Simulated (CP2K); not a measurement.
**C2HF3 (trifluoroethylene): HF/3-21G**

What is the vertical singlet–triplet gap of C2HF3 (trifluoroethylene) at HF/3-21G? 

The results are computed with CP2K 2026.2.

2 further runs of the same task are left out: 1 that didn't finish, 1 set aside as unsound or not needed.

**What is known from experiment.**

A reference work gives 0 K onsets for three dissociative photoionization channels of the gas. Formation of CHF₂⁺ + CF begins at 13.856 ± 0.007 eV, of CF⁺ + CHF₂ at 14.16 ± 0.03 eV, and of CHF⁺ + CF₂ at 14.54 ± 0.02 eV [1]. The first two channels give the same pair of fragments, which requires an atom to migrate between the carbons before the C–C bond breaks, and differ only in which fragment carries the charge, so their separation of 0.30 eV is the amount by which the ionisation energy of CF exceeds that of CHF₂. All three onsets include zero-point energy. The fragments hold less of it than the parent molecule, which places the onsets below purely electronic reaction energies by roughly 0.1–0.3 eV, more than the quoted uncertainties.

The gas-phase enthalpy of formation derived from photoionization onsets is −494.6 ± 4.8 kJ/mol at 0 K and −499.9 ± 4.8 kJ/mol at 298 K [1]. These are one determination expressed at two temperatures, not two independent results.

Reference works also give a first ionisation potential of 10.14 eV [2] and a proton affinity of 699.4 kJ/mol [3], the latter being the enthalpy released when the molecule takes up a proton.

For the magnitude of the electric dipole moment, two reference works give 1.32 D [4] and 1.40 D [5], a difference of 0.08 D, or about 6%. The higher value carries a lower accuracy grade in its source.

Sources

[1] a printed reference work, on dissociative photoionization thermochemistry of fluorinated ethenes
[2] a printed reference work, on ionization potentials of molecular species
[3] a printed reference work, on gas-phase proton affinities of small molecules
[4] a printed reference work, on electric dipole moments of small molecules
[5] a printed reference work, on selected electric dipole moments of small molecules

The runs below aren't set against these values.

## Step 1: The system as given

The species is C2HF3 (6 atoms), meant as a singlet with charge 0. As SMILES, `FC=C(F)F`. The shape is that of a PBE0-D4/def2-TZVP optimisation.

Bond lengths: F1–C2 1.332 Å, C2–C3 1.320 Å, C3–F4 1.308 Å, C3–F5 1.312 Å, C2–H6 1.080 Å. Angles: F1–C2–C3 120.8°, C2–C3–F4 125.2°, C2–C3–F5 122.9°, F4–C3–F5 111.9°, F1–C2–H6 116.4°, C3–C2–H6 122.8°.

## Step 2: The energy at HF/3-21G

File job.inp:

```
&GLOBAL
  PROJECT_NAME job
  RUN_TYPE ENERGY
  PRINT_LEVEL MEDIUM
&END GLOBAL

&FORCE_EVAL
  METHOD QUICKSTEP
  &DFT
    BASIS_SET_FILE_NAME ./3_21g.basis
    POTENTIAL_FILE_NAME POTENTIAL
    CHARGE 0
    MULTIPLICITY 1
    &QS
      METHOD GAPW
      EPS_DEFAULT 1.0E-10
    &END QS
    &MGRID
      CUTOFF 280
      REL_CUTOFF 50
      NGRIDS 4
    &END MGRID
    &POISSON
      PERIODIC NONE
      POISSON_SOLVER MULTIPOLE
    &END POISSON
    &SCF
      SCF_GUESS ATOMIC
      EPS_SCF 1.0E-07
      MAX_SCF 100
      ADDED_MOS 3
      &DIAGONALIZATION
        ALGORITHM STANDARD
      &END DIAGONALIZATION
      &MIXING
        METHOD DIRECT_P_MIXING
        ALPHA 0.4
      &END MIXING
    &END SCF
    &XC
      &XC_FUNCTIONAL NONE
      &END XC_FUNCTIONAL
      &HF
        FRACTION 1
        &SCREENING
          EPS_SCHWARZ 1.0E-10
          SCREEN_ON_INITIAL_P F
        &END SCREENING
        &INTERACTION_POTENTIAL
          POTENTIAL_TYPE COULOMB
        &END INTERACTION_POTENTIAL
        &MEMORY
          MAX_MEMORY 1050
        &END MEMORY
      &END HF
    &END XC
    &PRINT
      &MOMENTS
        PERIODIC F
        REFERENCE COM
        MAX_MOMENT 1
      &END MOMENTS
      &MO ON
        ENERGIES T
        OCCUPATION_NUMBERS T
        NDIGITS 6
        &EACH
          QS_SCF 0
        &END EACH
        ADD_LAST NUMERIC
      &END MO
      &LOWDIN ON
      &END LOWDIN
      &HIRSHFELD OFF
      &END HIRSHFELD
    &END PRINT
  &END DFT
  &SUBSYS
    &CELL
      ABC [angstrom] 8.8 9.5 9.6
      PERIODIC NONE
    &END CELL
    &COORD
      F     -0.886000    -0.775600     1.311900
      C     -0.353300     0.181600     0.553600
      C      0.342700    -0.121300    -0.526600
      F      0.577800    -1.334100    -0.955300
      F      0.885500     0.787000    -1.303100
      H     -0.524600     1.198400     0.873400
    &END COORD
    &TOPOLOGY
      &CENTER_COORDINATES
      &END CENTER_COORDINATES
    &END TOPOLOGY
    &KIND F
      BASIS_SET 3-21G
      POTENTIAL ALL
      LEBEDEV_GRID 194
      RADIAL_GRID 100
    &END KIND
    &KIND C
      BASIS_SET 3-21G
      POTENTIAL ALL
      LEBEDEV_GRID 194
      RADIAL_GRID 100
    &END KIND
    &KIND H
      BASIS_SET 3-21G
      POTENTIAL ALL
      LEBEDEV_GRID 194
      RADIAL_GRID 100
    &END KIND
  &END SUBSYS
&END FORCE_EVAL
```

The run is started by

```
$ OMP_NUM_THREADS=1 cp2k.psmp job.inp > job.out
```

Log:

```text
CP2K| version string:                                       CP2K version 2026.2
[...]
 GLOBAL| Method name                                                        CP2K
[...]
 GLOBAL| Run type                                                         ENERGY
[...]
 DFT| Spin restricted Kohn-Sham (RKS) calculation                            RKS
 DFT| Multiplicity                                                             1
[...]
 DFT| Charge                                                                   0
[...]
 QS| Method:                                                                GAPW
[...]
 QS| Density cutoff [a.u.]:                                                140.0
[...]
 QS| Relative density cutoff [a.u.]:                                        25.0
[...]
                             - Atoms:                                          6
[...]
                             - Spherical basis functions:                     47
[...]
 Number of electrons:                                                         40
[...]
     1 P_Mix/Diag. 0.40E+00    0.4     0.75541478      -373.6828888033 -3.74E+02
[...]
    18 DIIS/Diag.  0.59E-07    0.2     0.00000001      -372.5452829335 -1.71E-13
  *** SCF run converged in    18 steps ***
[...]
  Overlap energy of the core charge distribution:               0.00000738343213
  Self energy of the core charge distribution:               -373.32613625136639
  Core Hamiltonian energy:                                    -26.78706365214765
  Hartree energy:                                              95.24387205018110
  Exchange-correlation energy:                                  0.00000000000000
  Hartree-Fock Exchange energy:                               -40.85547149704015
[...]
                     Mulliken Population Analysis
 #  Atom  Element  Kind  Atomic population                           Net charge
       1     F        1          9.376331                             -0.376331
       2     C        2          5.893203                              0.106797
       3     C        2          5.256033                              0.743967
       4     F        1          9.369843                             -0.369843
       5     F        1          9.376082                             -0.376082
       6     H        3          0.728509                              0.271491
 # Total charge                             40.000000                  0.000000
[...]
  Dipole moment [Debye]
    X= -0.1774290E+00 Y=  0.1642342E+01 Z=  0.3651685E+00  Total=      1.6917790
 ENERGY| Total FORCE_EVAL ( QS ) energy [hartree]           -372.545282933522742
[...]
```

It took 5.1 s on 1 thread of Intel Xeon Platinum 8488C (Sapphire Rapids), shared host; peak memory 0.48 GiB.

## Step 3: The triplet

File gas.inp:

```
&GLOBAL
   PROJECT gas
   RUN_TYPE ENERGY
   PRINT_LEVEL MEDIUM
&END
&FORCE_EVAL
   METHOD Quickstep
   &DFT
      BASIS_SET_FILE_NAME ./3_21g.basis
      POTENTIAL_FILE_NAME POTENTIAL
      MULTIPLICITY 3
      UKS T
      ! Quickstep
      &QS
         METHOD GAPW
         EPS_DEFAULT 1.0E-10
      &END
      &MGRID
         CUTOFF 280
         REL_CUTOFF 50
         NGRIDS 4
      &END
      &POISSON
         PERIODIC NONE
         POISSON_SOLVER MULTIPOLE
      &END
      &SCF
         SCF_GUESS ATOMIC
         EPS_SCF 1.0E-06
         MAX_SCF 30
         &OT
            MINIMIZER CG
            PRECONDITIONER FULL_ALL
         &END
         &OUTER_SCF
            EPS_SCF 1.0E-06
            MAX_SCF 10
         &END
      &END
      ! functional
      &XC
         &XC_FUNCTIONAL NONE
         &END
         ! exact exchange
         &HF
            FRACTION 1
            &SCREENING
               EPS_SCHWARZ 1.0E-10
            &END
            &MEMORY
               MAX_MEMORY 1050
            &END
         &END
      &END
      ! extra output
      &PRINT
         &MOMENTS
            PERIODIC F
            REFERENCE COM
            MAX_MOMENT 1
         &END
         &MO_CUBES
            NLUMO 1
            NHOMO -1
            WRITE_CUBE F
         &END
         &LOWDIN ON
         &END
         &HIRSHFELD OFF
         &END
         &MO_MOLDEN ON
            NDIGITS 8
            NLUMO 1
         &END
      &END
   &END
   ! structure
   &SUBSYS
      ! box in angstrom
      &CELL
         ABC 8.8 9.5 9.6
         PERIODIC NONE
      &END
      &COORD
         F     -0.886000    -0.775600     1.311900
         C     -0.353300     0.181600     0.553600
         C      0.342700    -0.121300    -0.526600
         F      0.577800    -1.334100    -0.955300
         F      0.885500     0.787000    -1.303100
         H     -0.524600     1.198400     0.873400
      &END
      &TOPOLOGY
         &CENTER_COORDINATES
         &END
      &END
      &KIND F
         BASIS_SET 3-21G
         POTENTIAL ALL
         LEBEDEV_GRID 194
         RADIAL_GRID 100
      &END
      &KIND C
         BASIS_SET 3-21G
         POTENTIAL ALL
         LEBEDEV_GRID 194
         RADIAL_GRID 100
      &END
      &KIND H
         BASIS_SET 3-21G
         POTENTIAL ALL
         LEBEDEV_GRID 194
         RADIAL_GRID 100
      &END
   &END
&END
```

The run is started by

```
$ OMP_NUM_THREADS=1 cp2k.psmp gas.inp > gas.out
```

Log:

```text
CP2K| version string:                                       CP2K version 2026.2
[...]
 GLOBAL| Method name                                                        CP2K
[...]
 GLOBAL| Run type                                                         ENERGY
[...]
 DFT| Spin unrestricted (spin-polarized) Kohn-Sham calculation               UKS
 DFT| Multiplicity                                                             3
[...]
 DFT| Charge                                                                   0
[...]
 QS| Method:                                                                GAPW
[...]
 QS| Density cutoff [a.u.]:                                                140.0
[...]
 QS| Relative density cutoff [a.u.]:                                        25.0
[...]
                             - Atoms:                                          6
[...]
                             - Spherical basis functions:                     47
[...]
 Number of electrons:                                                         21
[...]
     1 OT CG       0.15E+00    0.5     0.22304994      -353.7209387836 -3.54E+02
[...]
     9 OT CG       0.55E+00    0.3     0.00000051      -372.4011713033 -8.25E-10
  *** SCF run converged in     9 steps ***
[...]
  Overlap energy of the core charge distribution:               0.00000738343213
  Self energy of the core charge distribution:               -373.32613625136639
  Core Hamiltonian energy:                                    -26.29268550028139
  Hartree energy:                                              94.94688559655458
  Exchange-correlation energy:                                  0.00000000000000
  Hartree-Fock Exchange energy:                               -40.98985530632658
[...]
                     Mulliken Population Analysis
 #  Atom  Element  Kind  Atomic population (alpha,beta) Net charge  Spin moment
       1     F        1         4.695846     4.661197    -0.357042     0.034649
       2     C        2         3.470669     2.391127     0.138204     1.079542
       3     C        2         3.135012     2.168368     0.696620     0.966645
       4     F        1         4.697017     4.673604    -0.370621     0.023413
       5     F        1         4.696509     4.679406    -0.375915     0.017102
       6     H        3         0.304948     0.426298     0.268754    -0.121351
 # Total charge and spin       21.000000    19.000000     0.000000     2.000000
[...]
  Dipole moment [Debye]
    X= -0.4409595E+00 Y=  0.1645790E+01 Z=  0.7666560E+00  Total=      1.8683770
[...]
 HOMO - LUMO gap [eV] :   16.886876
 ENERGY| Total FORCE_EVAL ( QS ) energy [hartree]           -372.401171303338970
[...]
```

It took 23 s on 1 thread of Intel Xeon Platinum 8488C (Sapphire Rapids), shared host; peak memory 0.5 GiB.

## Step 4: Outcome

At HF/3-21G:

| quantity | value |
| --- | --- |
| singlet: total energy | -372.54528 Eh |
| singlet: dipole moment | 1.69 D |
| singlet: HOMO energy | -10.70 eV |
| singlet: LUMO energy | 4.86 eV |
| singlet: HOMO–LUMO gap | 15.56 eV |
| triplet: total energy | -372.40117 Eh |
| triplet: dipole moment | 1.87 D |
| triplet: HOMO energy (highest over α and β) | -6.96 eV |
| triplet: LUMO energy (lowest over α and β) | 0.89 eV |
| triplet: ⟨S²⟩ | 2.019 |
| vertical energy of the triplet above the singlet | 3.921 eV |

What this shows: At this shape the triplet lies 3.92 eV (90 kcal/mol) above the singlet.
